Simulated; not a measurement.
# doublet [SiH2]−: levels of theory compared

Aim: a comparison of 6 runs (UB3LYP/6-31G*, U-revPBE/aug-cc-pVTZ, UBHLYP/aug-cc-pVTZ, UCAM-B3LYP/aug-cc-pVTZ, UPBE-QIDH/aug-cc-pVTZ) of doublet [SiH2]−. 

The results are computed with an electronic-structure code.

32 further runs of the same task are left out: 32 set aside as unsound or not needed.

**What is known from experiment.**

Silylene is a bent molecule with a singlet ground state, in which silicon keeps a lone pair of largely s character and binds the two hydrogens mainly through its p orbitals, so that the H–Si–H angle lies close to a right angle. Reference works give this angle as 92.5° [1] and, for the effective r₀ structure, 92.1° [4]; the Si–H bond length is given as 0.1516 nm [1].

The compiled rotational constants of the ground vibrational level are A₀ = 8.096 cm⁻¹, B₀ = 7.021 cm⁻¹ and C₀ = 3.700 cm⁻¹ [4]. Zero-point motion lowers them slightly, by roughly 2% or less, from the constants of the static equilibrium geometry.

The lone pair also governs the lowest singlet excitation, Ã ¹B₁ ← X̃¹A₁, which promotes one of its electrons into the empty out-of-plane p orbital. Laser-induced fluorescence in silane or disilane plasmas uses excitation at 580 nm [5]. This wavelength pumps a single vibronic band, and is neither an absorption maximum nor a vertical excitation energy.

For the energy of forming the molecule from the elements, a reference work gives an enthalpy of 273 ± 2 kJ/mol for the singlet at 298 K [3]. Older compiled values are lower: kinetic work is quoted at 243, 248, 254 ± 5 and 256 ± 5 kJ/mol [1], and another compilation gives 245.2 ± 15 kJ/mol at 298 K [2]. Later work supports a value near 273 kJ/mol, which is therefore the one to set beside a calculation. The comparison requires the singlet state, since the triplet lies well above it. As compiled figures, these values suit a general check of structure and energetics better than a fine test of method.

Sources

[1] a printed reference work, on structures and heats of formation of silylenes
[2] a printed reference work, on heats of formation of free radicals
[3] a printed reference work, on enthalpies of formation of free radicals
[4] a printed reference work, on rotational constants and geometry of small molecules
[5] a printed reference work, on laser-induced fluorescence detection of plasma species

The runs below aren't set against these values.

### Step 1. The molecule

The species is [SiH2]− (3 atoms), meant as a doublet with charge -1. SMILES of the parent species: `[SiH2]`. The shape is that of a PBE0-D4/def2-TZVP optimisation. That shape belongs to the parent species and isn't relaxed for this state.

Bond lengths: Si1–H2 1.525 Å, Si1–H3 1.525 Å. Angles: H2–Si1–H3 91.2°.

### Step 2. The energy at UB3LYP/6-31G(d) (spherical functions) (run 1)

run.yaml reads:

```yaml
crystal:
  periodic: [false, false, false]
  atoms:
    - symbol: Si
      position_ang: [-0.491200, 0.468600, -0.213600]
    - symbol: H
      position_ang: [0.840300, 0.578600, 0.522500]
    - symbol: H
      position_ang: [-0.349100, -1.047200, -0.308900]
basis:
  gaussian:
    orbitals: 6-31G_st_-spherical.json
total_charge: -1
magnetization:
  spin_polarized: true
  initial_magnetization: 1
hamiltonian:
  xc: {name: B3LYP}
accuracy: high
output: {orbitals: {seedname: orbitals}}
```

The basis set 6-31G* is read from a file made from the Basis Set Exchange's data (not shown).

Started as:

```
dft run run.yaml --threads 1 --pin off --max-ram 3480MiB --events-out events.jsonl --progress --plain --runs-dir runs
```

Standard output:

```text
Warning: RAYON_NUM_THREADS=1 ignored (pool sized by the plan → 1); use --threads N
Functional definition: B3LYP
  name "B3LYP"
  parameter a0 = 0.2
  parameter ax = 0.72
  parameter ac = 0.81
  exchange = (1 - a0 - ax)*slater_x + ax*b88_x + a0*exact_x
  correlation = (1 - ac)*vwn_rpa_c + ac*lyp_c
383 factors; integrals over basis functions are off by at most 3.9e-9 eV
mean field evaluation 1: about -7908.5979 eV, gradient 3.6e0 eV
mean field evaluation 2: about -7908.6732 eV, gradient 1.7e0 eV
mean field evaluation 4: about -7908.6953 eV, gradient 3.9e-1 eV
mean field evaluation 8: about -7908.7308 eV, gradient 2.8e-2 eV
mean field evaluation 16: about -7908.7308 eV, gradient 4.7e-6 eV
mean field -7908.73080406 eV, -290.6404963191 hartree, gradient 9.6e-8 eV, S^2 0.753383; 0 other end points of the search recorded, 0 dependent functions left out
reference -7908.73083143 eV, -290.6404973247 hartree; 9, 8 occupied and 13, 14 virtual orbitals, 383 factors
Total energy: -7908.73083143 eV, -290.6404973247 hartree
```

It took 1.5 s on 1 thread of Arm Neoverse V1, shared host; peak memory 0.099 GiB.

### Step 3. A single-point energy at UB3LYP/6-31G(d) (Cartesian functions) (run 2)

molecule.yaml reads:

```yaml
crystal:
  periodic: [false, false, false]
  atoms:
    - {symbol: Si, position_ang: [-0.491200, 0.468600, -0.213600]}
    - {symbol: H, position_ang: [0.840300, 0.578600, 0.522500]}
    - {symbol: H, position_ang: [-0.349100, -1.047200, -0.308900]}
basis:
  gaussian:
    orbitals: "6-31G*"
total_charge: -1
magnetization:
  spin_polarized: true
  initial_magnetization: 1
hamiltonian:
  xc: {name: B3LYP}
accuracy: high
output:
  orbitals: {seedname: orbitals}
```

Started as:

```
dft run molecule.yaml --threads 1 --pin off --max-ram 3480MiB --events-out events.jsonl --progress --plain --runs-dir runs
```

Standard output:

```text
Warning: RAYON_NUM_THREADS=1 ignored (pool sized by the plan → 1); use --threads N
[... 7 set-up lines as earlier in the session ...]
401 factors; integrals over basis functions are off by at most 3.3e-9 eV
mean field evaluation 1: about -7908.6421 eV, gradient 3.8e0 eV
mean field evaluation 2: about -7908.7186 eV, gradient 1.8e0 eV
mean field evaluation 4: about -7908.7428 eV, gradient 4.0e-1 eV
mean field evaluation 8: about -7908.7783 eV, gradient 2.8e-2 eV
mean field evaluation 16: about -7908.7783 eV, gradient 5.7e-6 eV
mean field -7908.77830734 eV, -290.6422420324 hartree, gradient 2.2e-8 eV, S^2 0.753387; 0 other end points of the search recorded, 0 dependent functions left out
reference -7908.77833471 eV, -290.6422430379 hartree; 9, 8 occupied and 14, 15 virtual orbitals, 401 factors
Total energy: -7908.77833471 eV, -290.6422430379 hartree
```

Wall time 1.7 s (1 thread of Arm Neoverse V1, shared host); peak memory 0.1 GiB.

Runs 3 to 5 aren't shown in full; the table further down has their settings and results.

### Step 4. A single-point energy at UPBE-QIDH/aug-cc-pVTZ (run 6)

molecule.yaml: that of step 3 with these lines changed.

```diff
@@ -8,3 +8,3 @@
   gaussian:
-    orbitals: "6-31G*"
+    orbitals: aug-cc-pVTZ
 total_charge: -1
@@ -14,3 +14,5 @@
 hamiltonian:
-  xc: {name: B3LYP}
+  xc: {name: PBE-QIDH}
+correlation:
+  frozen_orbitals: {H: 0, Si: 5}
 accuracy: high
```

Started as:

```
dft run molecule.yaml --threads 1 --pin off --max-ram 3480MiB --events-out events.jsonl --progress --plain --runs-dir runs
```

Standard output:

```text
Warning: RAYON_NUM_THREADS=1 ignored (pool sized by the plan → 1); use --threads N
Functional definition: PBE-QIDH
  name "PBE-QIDH"
  parameter a = 3^(-1/3)
  parameter c = 1/3
  exchange = (1 - a)*pbe_x + a*exact_x
  correlation = (1 - c)*pbe_c + c*(mp2_os + mp2_ss)
1418 factors; integrals over basis functions are off by at most 3.9e-9 eV
mean field evaluation 1: about -7901.6384 eV, gradient 5.7e0 eV
mean field evaluation 2: about -7901.6607 eV, gradient 5.7e0 eV
mean field evaluation 4: about -7902.0826 eV, gradient 7.8e-1 eV
mean field evaluation 8: about -7902.0981 eV, gradient 8.8e-2 eV
mean field evaluation 16: about -7902.0985 eV, gradient 7.2e-4 eV
mean field -7902.09850241 eV, -290.3967637289 hartree, gradient 6.5e-8 eV, S^2 0.765224; 0 other end points of the search recorded, 0 dependent functions left out
5 core orbitals not correlated: weight in the atoms' cores, before any rotation towards them, 1.000 or more for the frozen orbitals, at most 0.000 for the correlated occupied ones
reference -7902.09850343 eV, -290.3967637664 hartree; 4, 3 occupied and 87, 88 virtual orbitals, 1418 factors
second order -4.01262415 eV of doubles, -0.00000000 eV of singles
Total energy: -7903.43604482 eV, -290.4459175057 hartree
```

Run time: 8.7 s. Hardware: 1 thread of Arm Neoverse V1, shared host; peak memory 0.24 GiB.

### Step 5. Overview of the runs

| run | level | Cartesian functions | frozen core orbitals | energy (Eh) | HOMO energy (eV) | LUMO energy (eV) | ⟨S²⟩ | wall time |
| --- | --- | --- | --- | --- | --- | --- | --- | --- |
| 1 | UB3LYP/6-31G* (spherical functions) | no | – | -290.640497 | 1.71 | 4.30 | 0.753 | 1.5 s |
| 2 | UB3LYP/6-31G* (Cartesian functions) | yes | – | -290.642243 | 1.71 | 4.31 | 0.753 | 1.7 s |
| 3 | U-revPBE/aug-cc-pVTZ | no | – | -290.603923 | 1.46 | 2.70 | 0.757 | 5.1 s |
| 4 | UBHLYP/aug-cc-pVTZ | no | – | -290.656062 | 0.14 | 3.45 | 0.758 | 7.5 s |
| 5 | UCAM-B3LYP/aug-cc-pVTZ | no | – | -290.663761 | -0.26 | 3.52 | 0.757 | 8.7 s |
| 6 | UPBE-QIDH/aug-cc-pVTZ | no | 5 | -290.445918 | -0.60 | 3.70 | 0.765 | 8.7 s |

### Step 6. Summary of results

| quantity | value |
| --- | --- |
| run 6: total energy | -290.44592 Eh |
| run 6: HOMO energy (SCF part's orbitals) (highest over α and β) | -0.60 eV |
| run 6: LUMO energy (SCF part's orbitals) (lowest over α and β) | 3.70 eV |
| run 6: ⟨S²⟩ | 0.765 |

Totals of different functionals can't be ranked against each other. In runs 1, 2, 3, 4 the HOMO lies above zero, so the outermost electron may be held by the basis alone. All runs together took 33 s, the longest 8.7 s.
